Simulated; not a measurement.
# GeH3Br (SMILES [GeH3][Br]) at r2SCAN0/aug-cc-pVDZ

Aim: the vertical electron affinity of GeH3Br at r2SCAN0/aug-cc-pVDZ, from 2 runs. 

The calculation is run with an electronic-structure code.

50 further runs of the same task are left out: 8 that didn't finish, 42 set aside as unsound or not needed.

**Experimental background.**

The values concern the free molecule in the gas phase, which has $C_{3v}$ symmetry and therefore three $a_1$ and three doubly degenerate $e$ fundamentals. A reference work on vibrational spectroscopy gives all six. The Ge–H stretches are at $2116\ \mathrm{cm^{-1}}$ ($\nu_1$, $a_1$) and $2127.0\ \mathrm{cm^{-1}}$ ($\nu_4$, $e$) [1]. The GeH$_3$ deformations follow at $833\ \mathrm{cm^{-1}}$ ($\nu_2$, $a_1$) and $871.4\ \mathrm{cm^{-1}}$ ($\nu_5$, $e$), and the GeH$_3$ rock at $578.1\ \mathrm{cm^{-1}}$ ($\nu_6$, $e$) [1]. The Ge–Br stretch is the lowest, at $305\ \mathrm{cm^{-1}}$ ($\nu_3$, $a_1$) [1]. These are observed fundamentals, not harmonic wavenumbers. The difference matters most for the two Ge–H stretches, where anharmonicity places the fundamental below the harmonic value by some tens of $\mathrm{cm^{-1}}$, more than the separation between the two modes.

For the Ge–Br bond length, one reference work gives $2.297\ \mathrm{Å}$ [2], and another gives $2.299\ \mathrm{Å}$, from microwave and infrared spectroscopy [3]. The two compiled values differ by only $0.002\ \mathrm{Å}$. They serve to check a calculated bond length to about a hundredth of an ångström, but not to decide between methods whose results differ by a few thousandths.

Sources

[1] a printed reference work, on vibrational frequencies of small polyatomic molecules
[2] a printed reference work, on bond lengths, covalent radii and electronegativity differences
[3] a printed reference work, on gas-phase molecular structures, bond lengths and angles

The runs below aren't set against these values.

### Step 1. The molecule

The species is GeH3Br (5 atoms), meant as a singlet with charge 0. As SMILES, `[GeH3][Br]`. Geometry: relaxed at PBE0-D4/def2-TZVP.

Bond lengths: Ge1–Br2 2.309 Å, Ge1–H3 1.532 Å, Ge1–H4 1.532 Å, Ge1–H5 1.532 Å. Angles: Br2–Ge1–H3 107.2°, Br2–Ge1–H4 107.2°, Br2–Ge1–H5 107.2°, H3–Ge1–H4 111.7°, H3–Ge1–H5 111.7°, H4–Ge1–H5 111.7°.

### Step 2. The energy at r2SCAN0/aug-cc-pVDZ

molecule.yaml reads:

```yaml
crystal:
  periodic: [false, false, false]
  atoms:
    - {symbol: Ge, position_ang: [0.139040, 0.013690, -0.129150]}
    - {symbol: Br, position_ang: [-1.548450, -0.152490, 1.438270]}
    - {symbol: H, position_ang: [0.128210, 1.452190, -0.655100]}
    - {symbol: H, position_ang: [-0.172230, -0.995930, -1.238090]}
    - {symbol: H, position_ang: [1.453450, -0.317450, 0.584070]}
basis:
  gaussian: {orbitals: aug-cc-pVDZ}
hamiltonian: {xc: {name: r2SCAN0}}
accuracy: high
output: {orbitals: {seedname: orbitals}}
```

Launch:

```bash
dft run molecule.yaml --threads 1 --pin off --max-ram 3480MiB --events-out events.jsonl --progress --plain --runs-dir runs
```

The log of the run:

```text
Warning: RAYON_NUM_THREADS=1 ignored (pool sized by the plan → 1); use --threads N
Functional definition: r2SCAN0
  name "r2SCAN0"
  parameter a = 0.25
  parameter k0 = 0.174
  parameter k1 = 0.065
  parameter a1 = 4.9479
  exchange = (1 - a)*r2scan_x(k0 = k0, k1 = k1, a1 = a1) + a*exact_x
  correlation = r2scan_c
1965 factors; integrals over basis functions are off by at most 4.5e-9 eV
mean field evaluation 1: about -126611.3259 eV, gradient 8.0e0 eV
mean field evaluation 2: about -126611.4862 eV, gradient 3.3e0 eV
mean field evaluation 4: about -126611.5075 eV, gradient 9.0e-1 eV
mean field evaluation 8: about -126611.5388 eV, gradient 1.6e-2 eV
mean field evaluation 16: about -126611.5388 eV, gradient 2.1e-6 eV
mean field -126611.53880434 eV, -4652.8882306761 hartree, gradient 1.9e-8 eV, S^2 0.000000; 0 other end points of the search recorded, 0 dependent functions left out
reference -126611.53880602 eV, -4652.8882307379 hartree; 35, 35 occupied and 64, 64 virtual orbitals, 1965 factors
Total energy: -126611.53880602 eV, -4652.8882307379 hartree
```

Wall time 24 s (1 thread of Arm Neoverse V1, shared host); peak memory 0.42 GiB.

### Step 3. The doublet anion

job.yaml reads:

```yaml
crystal:
  periodic: [false, false, false]
  atoms:
    - symbol: Ge
      position_ang: [0.139040, 0.013690, -0.129150]
    - symbol: Br
      position_ang: [-1.548450, -0.152490, 1.438270]
    - symbol: H
      position_ang: [0.128210, 1.452190, -0.655100]
    - symbol: H
      position_ang: [-0.172230, -0.995930, -1.238090]
    - symbol: H
      position_ang: [1.453450, -0.317450, 0.584070]
basis:
  gaussian:
    orbitals: aug-cc-pVDZ
total_charge: -1
magnetization:
  spin_polarized: true
  initial_magnetization: 1
hamiltonian:
  xc: {name: r2SCAN0}
accuracy: high
output:
  orbitals: {seedname: orbitals}
```

Launch:

```bash
dft run job.yaml --threads 1 --pin off --max-ram 3480MiB --events-out events.jsonl --progress --plain --runs-dir runs
```

The log of the run (excerpt; [...] marks lines left out):

```text
Warning: RAYON_NUM_THREADS=1 ignored (pool sized by the plan → 1); use --threads N
[... 8 set-up lines as earlier in the session ...]
1966 factors; integrals over basis functions are off by at most 4.5e-9 eV
mean field evaluation 1: about -126609.9083 eV, gradient 1.4e1 eV
mean field evaluation 2: about -126609.9569 eV, gradient 1.4e1 eV
mean field evaluation 4: about -126611.1435 eV, gradient 9.8e-1 eV
mean field evaluation 8: about -126611.2109 eV, gradient 2.3e-1 eV
mean field evaluation 16: about -126611.2138 eV, gradient 1.4e-2 eV
mean field evaluation 32: about -126611.2138 eV, gradient 8.5e-7 eV
mean field -126611.21380467 eV, -4652.8762871585 hartree, gradient 8.2e-8 eV, S^2 0.751370; 5 other end points of the search recorded, 0 dependent functions left out
reference -126611.21382102 eV, -4652.8762877595 hartree; 36, 35 occupied and 63, 64 virtual orbitals, 1966 factors
Total energy: -126611.21382102 eV, -4652.8762877595 hartree
```

It took 96 s on 1 thread of Arm Neoverse V1, shared host; peak memory 0.69 GiB.

### Step 4. Outcome

At r2SCAN0/aug-cc-pVDZ:

```
                                         quantity           value
                     singlet GeH3Br: total energy  -4652.88823 Eh
                      singlet GeH3Br: HOMO energy        -8.48 eV
                      singlet GeH3Br: LUMO energy        -0.70 eV
                    singlet GeH3Br: HOMO–LUMO gap         7.77 eV
                      doublet anion: total energy  -4652.87629 Eh
doublet anion: HOMO energy (highest over α and β)         1.41 eV
 doublet anion: LUMO energy (lowest over α and β)         2.90 eV
                              doublet anion: ⟨S²⟩           0.751
vertical electron affinity (to the doublet anion)       -0.325 eV
```

In words: The anion lies 0.32 eV (31.4 kJ/mol) above the neutral: the electron isn't bound at this level, and such a value depends on the basis. The HOMO (doublet anion) lies at positive energy, 1.41 eV; only total energies tell whether the electron is bound.
